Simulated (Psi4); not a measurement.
# ICl (iodine monochloride): revPBE/def2-TZVP (core potential)

What is the vertical ionisation energy of ICl (iodine monochloride) at revPBE/def2-TZVP (core potential)? 

Program for the calculation: Psi4 1.11.

4 further runs of the same task are left out: 4 that didn't finish.

**Experimental background.**

All values here are compiled ones from reference works and refer to the gas.

Thermochemistry gives a small positive enthalpy of formation from the elements. At 298 K it is 17.5 ± 0.1 kJ/mol [2], and another compilation has a standard value of 4.25 kcal/mol [1], about 18 kJ/mol. At 0 K the values are 19.1 ± 0.1 kJ/mol [2] and 4.574 ± 0.025 kcal/mol [3], which agree within their uncertainties. The reference state of iodine is the crystal, so a calculated formation enthalpy also needs the energy of solid iodine; the dissociation energy avoids this.

For dissociation into atoms, compiled thermochemical data give 49.6 kcal/mol at 298 K [4]. This is slightly low for that temperature, where the usual value is a little over 50 kcal/mol. Other compilations give an experimental bond energy of 50.5 kcal/mol [5] and a dissociation energy of 2.16 eV [6], about 50 kcal/mol. A static calculation without spin-orbit coupling overestimates the dissociation energy by roughly 0.35 eV, mostly because it misses the fine-structure lowering of the free iodine atom, and by a further 0.02 eV or so if zero-point energy is omitted.

Ionisation of the molecule requires 10.088 ± 0.01 eV [2].

For the bond length, a compilation based mainly on molecular spectroscopy gives 2.32 Å [7], and another gives 2.3207 Å [8].

Hyperfine structure in the microwave rotational spectrum gives a ³⁵Cl quadrupole coupling constant, eQq/h, of −82.5 MHz [10]; the same magnitude appears in a second compilation [9]. This is an older result, and later work gives about −86 MHz. For ¹²⁷I the compiled magnitude is 2944 MHz [9], also an old value, with later measurements slightly smaller.

Sources

[1] a printed reference work, on standard formation enthalpies of inorganic substances
[2] a printed reference work, on gas-phase ionization energies and ion thermochemistry of chlorine compounds
[3] a printed reference work, on enthalpies of formation of small gas molecules
[4] a printed reference work, on bond dissociation energies of gaseous molecules
[5] a printed reference work, on polar covalence and bond energies of gaseous halides
[6] a printed reference work, on electron affinities and diatomic molecule dissociation energies
[7] a printed reference work, on bond energies and bond lengths of simple molecules
[8] a printed reference work, on bond force constants and lengths of diatomic molecules
[9] a printed reference work, on nuclear quadrupole coupling in diatomic halides
[10] a printed reference work, on nuclear quadrupole coupling constants and chemical bonding

The runs below aren't set against these values.

### 1 The molecule

The species is ICl (2 atoms), meant as a singlet with charge 0. As SMILES, `ClI`. The coordinates come from a PBE0-D4/def2-TZVP relaxation.

Bond lengths: Cl1–I2 2.312 Å.

### 2 The energy at revPBE/def2-TZVP (core potential)

cli.xyz reads:

```xyz
2
ClI
Cl     0.000000     0.000000    -0.002580
I      0.000000     0.000000     2.309100
```

calc.py reads:

```python
import psi4

psi4.set_memory(2200000000)
psi4.set_num_threads(1)
psi4.set_output_file('output.dat', False)

with open('cli.xyz') as f:
    atoms = ''.join(f.readlines()[2:])
geom = psi4.geometry('0 1\n' + atoms + 'symmetry c1')

psi4.set_options({
    'puream': True,
    'e_convergence': 1e-09,
    'd_convergence': 1e-08,
    'scf_type': 'pk',
    'dft_radial_points': 99,
    'dft_spherical_points': 590,
})

E, wfn = psi4.energy('revpbe/def2-TZVP', molecule=geom, return_wfn=True)
psi4.oeprop(wfn, 'WIBERG_LOWDIN_INDICES', 'DIPOLE', 'LOWDIN_CHARGES', title='REVPBE')
print('E =', round(E, 9))
```

Launch:

```console
$ python calc.py
```

output.dat:

```text
[...]
    !!!  WARNING: ECP capability is in beta. Please check occupations closely.  !!!
[...]
  Running in c1 symmetry.
[...]
  Nuclear repulsion =   97.288688112000813
[...]
  Multiplicity = 1
[...]
  Nalpha       = 21
  Nbeta        = 21
[...]
    Number of basis functions: 87
[...]
   @RKS iter   1:  -757.55377494071058   -1.85195e+00   1.02392e-02 ADIIS/DIIS
[...]
   @RKS iter  11:  -757.87705586685331   -4.32010e-12   2.18341e-09 DIIS
[...]
    Orbital Energies [Eh]
    ---------------------
    Doubly Occupied:
       1A   -100.701299     2A     -9.201245     3A     -7.021055
       4A     -7.007860     5A     -7.007860     6A     -6.652181
       7A     -4.725091     8A     -4.705200     9A     -4.705200
      10A     -1.859505    11A     -1.853708    12A     -1.853708
      13A     -1.837686    14A     -1.837686    15A     -0.783245
      16A     -0.638482    17A     -0.389706    18A     -0.324347
      19A     -0.324347    20A     -0.240132    21A     -0.240132
[...]
  @RKS Final Energy:  -757.87705586685331
   => Energetics <=
    Nuclear Repulsion Energy =             97.2886881120008127
    One-Electron Energy =               -1346.9352524647129030
    Two-Electron Energy =                 542.1963432383419104
    DFT Exchange-Correlation Energy =     -50.4268347524830816
    Empirical Dispersion Energy =           0.0000000000000000
    VV10 Nonlocal Energy =                  0.0000000000000000
    Total Energy =                       -757.8770558668533113
[...]
 Multipole Moments:
 ------------------------------------------------------------------------------------
     Multipole            Electronic (a.u.)      Nuclear  (a.u.)        Total (a.u.)
 ------------------------------------------------------------------------------------
 L = 1.  Multiply by 2.5417464519 to convert [e a0] to [Debye]
 Dipole X            :          0.0000003            0.0000000            0.0000003
 Dipole Y            :         -0.0000001            0.0000000           -0.0000001
 Dipole Z            :         35.0419982          -34.6282319            0.4137663
 Magnitude           :                                                    0.4137663
[...]
```

Standard output:

```text
E = -757.877055867
```

It took 3.6 s on 1 thread of AMD EPYC 9R45 (Zen 5), shared host; peak memory 0.54 GiB.

### 3 The doublet cation: energy and forces at U-revPBE/def2-TZVP (core potential)

cli.inp reads:

```
memory 2.2 GB

molecule {
  1 2
  Cl     0.000000     0.000000    -0.002580
  I      0.000000     0.000000     2.309100
  units angstrom
  symmetry c1
  no_reorient
  no_com
}

set {
  basis                def2-TZVP
  reference            uks
  puream               true
  e_convergence        1e-09
  d_convergence        1e-08
  scf_type             pk
  dft_radial_points    99
  dft_spherical_points 590
  maxiter              100
}

energy_value, wavefunction = gradient("revpbe", return_wfn=True)
oeprop(wavefunction, "MAYER_INDICES", "QUADRUPOLE", "WIBERG_LOWDIN_INDICES", title="REVPBE")
print_variables()
```

Launch:

```console
$ psi4 -i cli.inp -o cli.out -n 1
```

cli.out (excerpt; [...] marks lines left out):

```text
[...]
    !!!  WARNING: ECP capability is in beta. Please check occupations closely.  !!!
[...]
  Running in c1 symmetry.
[...]
  Nuclear repulsion =   97.288688112000813
[...]
  Multiplicity = 2
[...]
  Nalpha       = 21
  Nbeta        = 20
[...]
    Number of basis functions: 87
[...]
   @UKS iter   1:  -757.05428110832531   -1.35249e+00   1.09061e-02 DIIS/ADIIS
[...]
   @UKS iter  17:  -757.51315851693107   -4.20641e-12   3.68836e-09 DIIS
[...]
   @S^2 Observed:                7.521113223E-01
[...]
  @UKS Final Energy:  -757.51315851693107
   => Energetics <=
    Nuclear Repulsion Energy =             97.2886881120008127
    One-Electron Energy =               -1335.1093485651979336
    Two-Electron Energy =                 530.4256938280146869
    DFT Exchange-Correlation Energy =     -50.1181918917485731
    Empirical Dispersion Energy =           0.0000000000000000
    VV10 Nonlocal Energy =                  0.0000000000000000
    Total Energy =                       -757.5131585169310711
[...]
  -Total Gradient:
     Atom            X                  Y                   Z
    ------   -----------------  -----------------  -----------------
       1       -0.000000001976    -0.000000000036    -0.014998732694
       2        0.000000001978     0.000000000036     0.015010668682
[...]
 Multipole Moments:
 ------------------------------------------------------------------------------------
     Multipole            Electronic (a.u.)      Nuclear  (a.u.)        Total (a.u.)
 ------------------------------------------------------------------------------------
 L = 1.  Multiply by 2.5417464519 to convert [e a0] to [Debye]
 Dipole X            :          0.0000004            0.0000000            0.0000004
 Dipole Y            :          0.0000000            0.0000000            0.0000000
 Dipole Z            :       -105.6187790          109.0062815            3.3875025
 Magnitude           :                                                    3.3875025
 L = 2.  Multiply by 1.3450342976 to convert [e a0^2] to [Debye ang]
 Quadrupole XX       :        -24.7906742            0.0000000          -24.7906742
 Quadrupole XY       :          0.0354155            0.0000000            0.0354155
[...]
```

Wall time 9.3 s (1 thread of AMD EPYC 9R45 (Zen 5), shared host); peak memory 0.54 GiB.

### 4 Summary of results

At revPBE/def2-TZVP (core potential):

```
                                          quantity          value
                         singlet ICl: total energy  -757.87706 Eh
                        singlet ICl: dipole moment         1.05 D
                          singlet ICl: HOMO energy       -6.53 eV
                          singlet ICl: LUMO energy       -4.22 eV
                        singlet ICl: HOMO–LUMO gap        2.31 eV
                      doublet cation: total energy  -757.51316 Eh
doublet cation: HOMO energy (highest over α and β)      -13.37 eV
 doublet cation: LUMO energy (lowest over α and β)      -13.28 eV
                              doublet cation: ⟨S²⟩          0.752
          doublet cation: largest force on an atom     0.772 eV/Å
vertical ionisation energy (to the doublet cation)       9.902 eV
```

In words: The vertical ionisation energy comes to 9.90 eV (228 kcal/mol). The negative HOMO energy of the first species, 6.53 eV, lies 3.37 eV below that difference.
